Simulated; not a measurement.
# Pt (fcc): from the first guess to the electronic structure

What volume does Pt (fcc) take, and is it a metal or an insulator at this level? The pressure is brought towards zero step by step, and the electronic structure follows. Whether the element takes this structure at low temperature is a separate question.

Computed with an electronic-structure code (DFT PBE, scalar-relativistic, plane waves, PAW, unless a step's input says otherwise).

## 1. Starting point

The structure is cubic, space group Fm-3m (No. 225). The conventional cell has a = 3.920 Å, b = 3.920 Å, c = 3.920 Å, α = 90.00°, β = 90.00°, γ = 90.00°. Pt (site symmetry m-3m) has 12 Pt at 2.77 Å as nearest neighbours.

Coordinates:

```
CELL_PARAMETERS angstrom
0.00000 1.96000 1.96000
1.96000 0.00000 1.96000
1.96000 1.96000 0.00000
ATOMIC_POSITIONS crystal
Pt 0.00000 0.00000 0.00000
```

## 2. At the starting volume

input.yaml reads:

```yaml
crystal:
  lattice:
    - [0.0, 1.96, 1.96]
    - [1.96, 0.0, 1.96]
    - [1.96, 1.96, 0.0]
  atoms:
    - { symbol: Pt, position: [0.0, 0.0, 0.0] }
basis:
  ecutwfc: 420
  ecutrho_ratio: 4
kpoints:
  mp_grid: { grid: [18, 18, 18] }
hamiltonian:
  xc: pbe
scf:
  occupations: { method: gaussian, width: 0.05 }
output:
  forces: true
  stress: true
  eigenvalues: true
```

The runs that follow: Next volume: 16.104 Å³/atom; A step to a new volume; Bands and density of states at the final cell.

**Question.** What will these runs give? Wanted: space group; conventional cell; volume; pressure; gap; states at the Fermi level.

The runs gave:

| quantity | value |
| --- | --- |
| space group | Fm-3m (No. 225) |
| conventional cell | a = 3.970 Å, b = 3.970 Å, c = 3.970 Å, α = 90.00°, β = 90.00°, γ = 90.00° |
| volume | 15.648 Å³/atom |
| pressure | -0.13 GPa |
| gap | none (metal) |
| states at the Fermi level | about 1.4 (mean within 0.5 eV; 2.3 at the level itself) per eV per cell |

In words: Over the 3 runs shown the cell moved from 15.06 to 15.65 Å³/atom, a change of +3.9 %, where the pressure is zero within 0.13 GPa. It comes out metallic. Measured lattice constant a of Pt: 3.9239 Å (300 K; a printed reference work, textbook). This calculation gives 3.970 Å (+1.2 %). The calculation is for 0 K without zero-point motion. Spin–orbit coupling is left out, though the cell holds Pt; in elements this heavy it can shift levels and gaps by tenths of an eV.

**Sources of the measured values.**

A printed reference work, textbook reports, for a bulk crystal of Pt at 300 K: lattice constant a 3.9239 Å.

Run times: 4 timed runs behind this (PBE single point) took 1.1 to 6.1 s of wall time each, on 2 threads (processor not recorded). The program was a development build.
